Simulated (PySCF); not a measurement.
**H2Se (hydrogen selenide): MC-PDFT(4,4)/6-31G(d) (Cartesian functions, 2 states averaged)**

What is the energy change on altering one bond length of H2Se (hydrogen selenide) at MC-PDFT(4,4)/6-31G* (Cartesian functions, 2 states averaged)? Input form: a Python script.

The calculation is run with PySCF 2.14.0.

9 further runs of the same task are left out: 1 that didn't finish, 8 set aside as unsound or not needed.

**Experimental background.**

All values here are for gaseous H₂Se and are taken from reference works.

Infrared spectroscopy gives the three fundamentals of the ground state, X ¹A₁: the symmetric stretch ν₁ at 2344.5 cm⁻¹, the bend ν₂ at 1034.2 cm⁻¹ and the antisymmetric stretch ν₃ at 2357.8 cm⁻¹ [1]. The two stretches are thus only 13.3 cm⁻¹ apart. These are observed transitions, not harmonic wavenumbers. Anharmonicity places the stretches roughly 90 cm⁻¹, and the bend roughly 20 cm⁻¹, below the harmonic values that a static calculation yields.

Infrared and microwave spectroscopy together give the ground-state rotational constants A₀ = 8.1703 cm⁻¹, B₀ = 7.7272 cm⁻¹ and C₀ = 3.9013 cm⁻¹ [1]. They are averaged over the zero-point vibration, which makes C₀ slightly smaller than the constant of the equilibrium geometry. The same techniques give a ground-state H–Se–H angle of 91° [1].

Other compiled structural data agree closely with this angle, at 91.0° [3] and 90.6° [5]. The Se–H bond length is listed as 1.46 Å [3] and as 1.47 Å [4]; the longer figure is an old one, and the usual length is 1.46 Å. The compiled angles and lengths describe the geometry well enough for a general check, but they are not a fine test of a calculated structure.

Ultraviolet absorption shows a diffuse A–X band with its maximum at 1970 Å [1], or about 6.3 eV. This is the position of greatest absorption, not the origin of the electronic transition. Rydberg series in the ultraviolet converge to a first ionisation potential of 9.881 eV [1]. Another compiled value for the first ionisation energy is 9.892 ± 0.005 eV [2], higher by 0.011 eV, or about twice the quoted uncertainty.

For the electric dipole moment, a compiled value of 0.4 D [3] is old and coarse. It is well below the usual value of about 0.63 D and is a poor reference for a calculated moment.

Sources

[1] a printed reference work, on molecular constants of electronic states of triatomic hydrides
[2] a printed reference work, on ionisation energies of gas-phase atoms and small molecules
[3] a printed reference work, on dipole moments and bond data of small molecules
[4] a printed reference work, on XH stretching frequencies of simple hydrides
[5] a printed reference work, on bond lengths and angles of gas-phase molecules

This is context; the session makes no direct comparison.

### Step 1. The molecule

H2Se: 3 atoms, total charge 0, spin state singlet. SMILES: `[SeH2]`. Geometry: a GFN2-xTB relaxation, a rough one for these elements and not checked as a minimum.

Bond lengths: Se1–H2 1.438 Å, Se1–H3 1.438 Å. Angles: H2–Se1–H3 91.2°.

### Step 2. The excited states at MC-PDFT(4,4)/6-31G(d) (Cartesian functions, 2 states averaged)

calc.py reads:

```python
# [SeH2]
import numpy
from pyscf import gto, mcpdft

mol = gto.Mole()
mol.atom = '''
Se     1.039179    -0.509149     0.519335
H      0.083998     2.023160     0.266489
H     -1.123178    -1.514030    -0.785805
'''
mol.verbose = 4
mol.unit = 'bohr'
mol.max_memory = 1860
mol.cart = True
mol.basis = '6-31g*'
mol.build()

mf = mol.RHF()
mf.kernel()

cas = mcpdft.CASSCF(mf, 'ftBLYP', 4, 4)
cas.fix_spin_(ss=0.0)
cas = cas.state_average_([1 / 2] * 2)
cas.kernel()
states = list(cas.e_states)
e_final = states[0]
print(f'total energy: {e_final:.8f} hartree')

roots = (numpy.array(states[1:]) - states[0]) * 27.211386
print('state  energy (Eh)  excitation (eV)')
for i, e in enumerate(states):
    print('%3d %16.8f %9.4f' % (i, e, (e - states[0]) * 27.211386))
```

Command:

```sh
$ OMP_NUM_THREADS=1 python calc.py
```

Standard output:

```text
PySCF version 2.14.0

[INPUT] num. atoms = 3
[INPUT] num. electrons = 36
[INPUT] charge = 0
[INPUT] spin (= nelec alpha-beta = 2S) = 0
[INPUT] symmetry False subgroup None
[INPUT] Mole.unit = bohr
[INPUT] Cartesian GTO integrals (6d 10f)
[INPUT] Symbol           X                Y                Z      unit          X                Y                Z       unit  Magmom
[INPUT]  1 Se     0.549909844867  -0.269430047763   0.274820246833 AA    1.039179000000  -0.509149000000   0.519335000000 Bohr   0.0
[INPUT]  2 H      0.044449827363   1.070610166045   0.141019905761 AA    0.083998000000   2.023160000000   0.266489000000 Bohr   0.0
[INPUT]  3 H     -0.594360201407  -0.801190172649  -0.415830098227 AA   -1.123178000000  -1.514030000000  -0.785805000000 Bohr   0.0

nuclear repulsion = 25.2735645149513
number of shells = 16
number of NR pGTOs = 108
number of NR cGTOs = 39
basis = 6-31g*
ecp = {}

[... 35 lines left out ...]
converged SCF energy = -2400.69342807346
[... 24 lines left out ...]
sorting_mo_energy = False
[... 12 lines left out ...]
State-average over 2 states with weights [0.5, 0.5]
[... 21 lines left out ...]
1-step CASSCF converged in   9 macro (141 JK  31 micro) steps
[... 2 lines left out ...]
CASSCF energy = -2400.60411312642
[... 1 line left out ...]
CASCI state-averaged energy = -2400.60411312642
[... 1 line left out ...]
  State 0 weight 0.5  E = -2400.70830180649 S^2 = 0.0000000
  State 1 weight 0.5  E = -2400.49992444635 S^2 = 0.0000000
[... 1 line left out ...]
MC-PDFT state 0 E = -2402.7634989679013, Eot(ftBLYP) = -88.25805095098832
[... 1 line left out ...]
MC-PDFT state 1 E = -2402.556711036776, Eot(ftBLYP) = -88.20463725233677
total energy: -2402.76349897 hartree
[... 2 lines left out ...]
  1   -2402.55671104    5.6270
```

It took 2.9 s on 1 thread of Arm Neoverse V1, shared host; peak memory 0.21 GiB.

### Step 3. The distorted shape

run.py reads:

```python
import numpy
from pyscf import gto, scf, mcpdft

molecule = gto.M(
    atom='''
Se     1.516770    -1.775303     0.645757
H      0.083998     2.023160     0.266489
H     -0.645587    -2.780184    -0.659382
''',
    max_memory=1860,
    basis='6-31g*',
    spin=0,
    charge=0,
    cart=True,
    unit='bohr',
    verbose=4,
)

mf = scf.RHF(molecule)
mf.kernel()

cas = mcpdft.CASSCF(mf, 'ftBLYP', 4, 4)
cas.fix_spin_(ss=0.0)
cas = cas.state_average_([1 / 2] * 2)
cas.kernel()
states = list(cas.e_states)
etot = states[0]
print('E = %.10f Eh' % etot)

roots = (numpy.array(states[1:]) - states[0]) * 27.211386
print('state  energy (Eh)  excitation (eV)')
for i, e in enumerate(states):
    print('%3d %16.8f %9.4f' % (i, e, (e - states[0]) * 27.211386))
```

Command:

```sh
$ OMP_NUM_THREADS=1 python run.py
```

Standard output:

```text
PySCF version 2.14.0

[INPUT] num. atoms = 3
[INPUT] num. electrons = 36
[INPUT] charge = 0
[INPUT] spin (= nelec alpha-beta = 2S) = 0
[INPUT] symmetry False subgroup None
[INPUT] Mole.unit = bohr
[INPUT] Cartesian GTO integrals (6d 10f)
[INPUT] Symbol           X                Y                Z      unit          X                Y                Z       unit  Magmom
[INPUT]  1 Se     0.802640118207  -0.939449890078   0.341719888192 AA    1.516770000000  -1.775303000000   0.645757000000 Bohr   0.0
[INPUT]  2 H      0.044449827363   1.070610166045   0.141019905761 AA    0.083998000000   2.023160000000   0.266489000000 Bohr   0.0
[INPUT]  3 H     -0.341629928066  -1.471210014964  -0.348929927691 AA   -0.645587000000  -2.780184000000  -0.659382000000 Bohr   0.0

nuclear repulsion = 21.0488647334807
number of shells = 16
number of NR pGTOs = 108
number of NR cGTOs = 39
basis = 6-31g*
ecp = {}

[... 37 lines left out ...]
converged SCF energy = -2400.60631835936
[... 24 lines left out ...]
sorting_mo_energy = False
[... 12 lines left out ...]
State-average over 2 states with weights [0.5, 0.5]
[... 13 lines left out ...]
1-step CASSCF converged in   5 macro ( 73 JK  16 micro) steps
[... 2 lines left out ...]
CASSCF energy = -2400.61274514853
[... 1 line left out ...]
CASCI state-averaged energy = -2400.61274514853
[... 1 line left out ...]
  State 0 weight 0.5  E = -2400.64948948067 S^2 = 0.0000000
  State 1 weight 0.5  E = -2400.5760008164 S^2 = 0.0000000
[... 1 line left out ...]
MC-PDFT state 0 E = -2402.698981755417, Eot(ftBLYP) = -88.12917736258703
[... 1 line left out ...]
MC-PDFT state 1 E = -2402.6128468783136, Eot(ftBLYP) = -88.16418034506438
[... 3 lines left out ...]
  1   -2402.61284688    2.3438
```

Wall time 2.1 s (1 thread of Arm Neoverse V1, shared host); peak memory 0.21 GiB.

### Step 4. Results

At MC-PDFT(4,4)/6-31G* (Cartesian functions, 2 states averaged):

```
                                                          quantity           value
                      first shape: energy of the lowest of 2 roots  -2402.76350 Eh
                 first shape: dipole moment (Hartree–Fock density)          1.05 D
                  first shape: HOMO energy (Hartree–Fock orbitals)        -9.72 eV
                  first shape: LUMO energy (Hartree–Fock orbitals)         3.90 eV
                first shape: HOMO–LUMO gap (Hartree–Fock orbitals)        13.62 eV
    first shape: lowest excitation energy within this active space         5.63 eV
                  distorted shape: energy of the lowest of 2 roots  -2402.69898 Eh
             distorted shape: dipole moment (Hartree–Fock density)          0.83 D
              distorted shape: HOMO energy (Hartree–Fock orbitals)        -9.90 eV
              distorted shape: LUMO energy (Hartree–Fock orbitals)         0.28 eV
            distorted shape: HOMO–LUMO gap (Hartree–Fock orbitals)        10.18 eV
distorted shape: lowest excitation energy within this active space         2.34 eV
energy change with the Se1–H2 bond stretched from 1.438 to 2.158 Å        1.756 eV
```

**Reading.** With the Se1–H2 bond stretched from 1.438 to 2.158 Å the energy rises by 1.76 eV (169 kJ/mol). The first shape isn't relaxed at this level, so the change isn't measured from a minimum. 
